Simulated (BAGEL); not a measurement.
# Cu2 (SMILES [Cu][Cu]): HF/3-21G (density fitting with qzvpp-jkfit)

What is the energy change on altering one bond length of Cu2 at HF/3-21G (density fitting with qzvpp-jkfit)? 

The calculation is run with BAGEL 1.2.2.

**Experimental background.**

The values below describe the free Cu₂ molecule and are all taken from reference works. The spectroscopic constants refer to its ¹Σg⁺ ground state.

Supersonic beam spectroscopy, applied to dimers in a jet, gives a first ionisation potential of 7.894 ± 0.015 eV [2]. A second compilation lists 7.90 eV [1], the same within that uncertainty. The jet work also gives a harmonic stretching frequency of 266.1 cm⁻¹ [2]. Compiled spectroscopic data put ωe at 266.4 cm⁻¹ [6], while another value from gas-phase spectroscopy is 264.55 cm⁻¹ [3]. These three frequencies span just under 2 cm⁻¹.

Optical spectroscopy of the gas-phase dimer gives an equilibrium bond length of 2.220 Å [2]. A compiled distance of 4.19 a.u. [7] agrees with this to within 0.01 Å. Another compilation has 2.21 Å [6], slightly below the usual 2.22 Å and possibly truncated, so 2.220 Å is the better reference.

High-temperature mass spectrometry gives a dissociation energy D₀ of 2.04 eV, corrected to 0 K with partition functions [3]. Compiled bond energies of 46 kcal/mol [4] and 45 ± 2 kcal/mol [5] correspond to about 2.0 eV, and the mass-spectrometric result lies right at the upper limit of the range quoted for the latter. A well depth Dₑ calculated with fixed nuclei should be compared with D₀ only after subtracting the zero-point energy of the stretch, about 0.02 eV.

Thermochemical tables give a standard enthalpy of formation of 484.2 kJ/mol for the gaseous dimer [8]. This is measured from solid copper, so it combines the cost of vaporising two atoms with the energy regained when they bind, and is not itself a bond energy.

Sources

[1] a printed reference work, on ionic radii, ionisation potentials and electron affinities
[2] a printed reference work, on bond lengths and energies of transition metal dimers
[3] a printed reference work, on spectroscopic constants of transition-metal dimer molecules
[4] a printed reference work, on lone pairs, electronegativity and diatomic bond energies
[5] a printed reference work, on relativistic effects in heavy metal hydrides and dimers
[6] a printed reference work, on molecular orbitals and spectroscopic parameters of dimers
[7] a printed reference work, on real-space finite-difference calculations of diatomic molecules
[8] a printed reference work, on standard thermodynamic properties of inorganic substances

The runs below aren't set against these values.

### Step 1. The molecule

Cu2: 2 atoms, total charge 0, spin state singlet. SMILES: `[Cu][Cu]`. The bond length is the measured one.

Bond lengths: Cu1–Cu2 2.220 Å.

### Step 2. The energy at HF/3-21G (density fitting with qzvpp-jkfit)

File hf.json:

```json
{ "bagel" : [

{
  "title" : "molecule",
  "basis" : "3-21g.json",
  "df_basis" : "qzvpp-jkfit",
  "angstrom" : true,
  "geometry" : [
    { "atom" : "Cu", "xyz" : [    0.000000,    0.000000,    0.000000 ] },
    { "atom" : "Cu", "xyz" : [    0.000000,    0.000000,    2.219700 ] }
  ]
},
{
  "title" : "hf"
},
{
  "title" : "print",
  "file" : "orbitals.molden",
  "orbitals" : true
}

]}
```

The basis set 3-21G is read from a file made from the Basis Set Exchange's data (not shown).

The run is started by

```
BAGEL_NUM_THREADS=1 BAGEL hf.json > hf.out
```

Log:

```text
* using 1 threads per process

  ===============================================================
  ===============================================================

  *** Geometry ***

  { "atom" : "Cu", "xyz" : [      0.000000,      0.000000,      0.000000 ] },
  { "atom" : "Cu", "xyz" : [      0.000000,      0.000000,      4.194625 ] },

  Number of auxiliary basis functions:      528

  Since a DF basis is specified, we compute 2- and 3-index integrals:
    o Being stored without compression. Storage requirement is 0.012 GB

  Number of basis functions:       54
  Number of electrons      :       58

    * METHOD: MOLECULE                             0.20

  *** RHF ***

  === Nuclear Repulsion ===
   200.4946768363

      * DIIS with orbital gradients will be used.

  === RHF iteration (3-21g.json) ===
      0      -3260.78797571          0.05356111           0.06
      1      -3237.53784729          0.21271439           0.06
      2      -3261.11575237          0.02205254           0.06
      3      -3261.25119037          0.00400320           0.06
      4      -3261.26214634          0.00078736           0.06
      5      -3261.26305067          0.00051607           0.06
      6      -3261.26374525          0.00044500           0.06
      7      -3261.26453645          0.00041531           0.06
      8      -3261.26525285          0.00039103           0.06
      9      -3261.26722125          0.00084250           0.06
     10      -3261.26733523          0.00067456           0.06
     11      -3261.26797993          0.00129138           0.06
     12      -3261.26598512          0.00114738           0.06
     13      -3261.26810224          0.00020843           0.06
     14      -3261.26832269          0.00024467           0.06
     15      -3261.26820766          0.00042555           0.06
     16      -3261.26834705          0.00007564           0.06
     17      -3261.26835154          0.00000242           0.06
     18      -3261.26835150          0.00000508           0.06
     19      -3261.26835155          0.00000064           0.06
     20      -3261.26835155          0.00000012           0.06
     21      -3261.26835155          0.00000005           0.06
     22      -3261.26835155          0.00000003           0.06
     23      -3261.26835155          0.00000001           0.06
    * SCF iteration converged.

    * Permanent dipole moment:
           (    0.000000,    -0.000000,    -0.000000) a.u.

    * METHOD: HF                                   1.57

    * METHOD: PRINT                                0.01

  ===============================================================
```

It took 1.9 s on 1 thread of Arm Neoverse V2, shared host.

### Step 3. The distorted shape

File job.json:

```json
{ "bagel" : [

{
  "title" : "molecule",
  "basis" : "3-21g.json",
  "df_basis" : "qzvpp-jkfit",
  "angstrom" : true,
  "geometry" : [
    { "atom" : "Cu", "xyz" : [    0.000000,    0.000000,   -1.775800 ] },
    { "atom" : "Cu", "xyz" : [    0.000000,    0.000000,    2.219700 ] }
  ]
},
{
  "title" : "hf"
},
{
  "title" : "print",
  "file" : "orbitals.molden",
  "orbitals" : true
}

]}
```

The basis set 3-21G is read from a file made from the Basis Set Exchange's data (not shown).

The run is started by

```
BAGEL_NUM_THREADS=1 BAGEL job.json > job.out
```

Log:

```text
* using 1 threads per process

  ===============================================================
  ===============================================================

  *** Geometry ***

  { "atom" : "Cu", "xyz" : [      0.000000,      0.000000,     -3.355776 ] },
  { "atom" : "Cu", "xyz" : [      0.000000,      0.000000,      4.194625 ] },

  Number of auxiliary basis functions:      528

  Since a DF basis is specified, we compute 2- and 3-index integrals:
    o Being stored without compression. Storage requirement is 0.012 GB

  Number of basis functions:       54
  Number of electrons      :       58

    * METHOD: MOLECULE                             0.19

  *** RHF ***

  === Nuclear Repulsion ===
   111.3848164619

      * DIIS with orbital gradients will be used.

  === RHF iteration (3-21g.json) ===
      0      -3260.67815616          0.05453324           0.06
      1      -3236.85978975          0.21469989           0.06
      2      -3261.01816375          0.02023747           0.06
      3      -3261.11113890          0.00213786           0.06
      4      -3261.11781680          0.00099386           0.06
      5      -3261.11982524          0.00114530           0.06
      6      -3261.11282447          0.00143238           0.06
      7      -3261.11327125          0.00027541           0.06
      8      -3261.11349757          0.00041582           0.06
      9      -3261.11357089          0.00017883           0.06
     10      -3261.11367331          0.00003868           0.06
     11      -3261.11368414          0.00002147           0.06
     12      -3261.11368446          0.00001141           0.06
     13      -3261.11368465          0.00001007           0.06
     14      -3261.11368477          0.00000841           0.06
     15      -3261.11368516          0.00000678           0.06
     16      -3261.11368526          0.00000610           0.06
     17      -3261.11368528          0.00000576           0.06
     18      -3261.11368543          0.00000579           0.06
     19      -3261.11368539          0.00000503           0.06
     20      -3261.11368541          0.00000344           0.06
     21      -3261.11368547          0.00000209           0.06
     22      -3261.11368549          0.00000123           0.06
     23      -3261.11368549          0.00000134           0.06
     24      -3261.11368549          0.00000123           0.06
     25      -3261.11368549          0.00000087           0.06
     26      -3261.11368549          0.00000071           0.06
     27      -3261.11368549          0.00000063           0.06
     28      -3261.11368549          0.00000063           0.06
     29      -3261.11368549          0.00000064           0.06
     30      -3261.11368549          0.00000062           0.06
     31      -3261.11368549          0.00000062           0.06
     32      -3261.11368549          0.00000060           0.06
     33      -3261.11368549          0.00000059           0.06
     34      -3261.11368549          0.00000058           0.06
     35      -3261.11368549          0.00000060           0.06
     36      -3261.11368549          0.00000058           0.06
     37      -3261.11368549          0.00000057           0.06
     38      -3261.11368549          0.00000056           0.06
     39      -3261.11368549          0.00000047           0.06
     40      -3261.11368549          0.00000033           0.06
     41      -3261.11368549          0.00000021           0.06
     42      -3261.11368549          0.00000011           0.06
     43      -3261.11368549          0.00000006           0.06
     44      -3261.11368549          0.00000002           0.06
     45      -3261.11368549          0.00000002           0.06
     46      -3261.11368549          0.00000001           0.06
     47      -3261.11368549          0.00000001           0.06
     48      -3261.11368549          0.00000001           0.06
     49      -3261.11368549          0.00000001           0.06
     50      -3261.11368549          0.00000001           0.06
    * SCF iteration converged.

    * Permanent dipole moment:
           (    0.000000,     0.000000,    -0.000001) a.u.

    * METHOD: HF                                   3.17

    * METHOD: PRINT                                0.01

  ===============================================================
```

It took 3.6 s on 1 thread of Arm Neoverse V2, shared host.

### Step 4. What came out

At HF/3-21G (density fitting with qzvpp-jkfit):

| quantity | value |
| --- | --- |
| first shape: total energy | -3261.26835 Eh |
| first shape: dipole moment | 0.00 D |
| first shape: HOMO energy | -6.55 eV |
| first shape: LUMO energy | 0.68 eV |
| first shape: HOMO–LUMO gap | 7.23 eV |
| distorted shape: total energy | -3261.11369 Eh |
| distorted shape: dipole moment | 0.00 D |
| distorted shape: HOMO energy | -4.53 eV |
| distorted shape: LUMO energy | -0.22 eV |
| distorted shape: HOMO–LUMO gap | 4.32 eV |
| energy change with the Cu1–Cu2 bond stretched from 2.220 to 3.995 Å | 4.209 eV |

One bond (distorted shape) is far stretched, which a spin-restricted single reference describes badly; a broken-symmetry solution may lie lower. With the Cu1–Cu2 bond stretched from 2.220 to 3.995 Å the energy rises by 4.21 eV (406 kJ/mol). The first shape isn't relaxed at this level, so the change isn't measured from a minimum. A restricted reference can't describe the breaking bond well at this length.
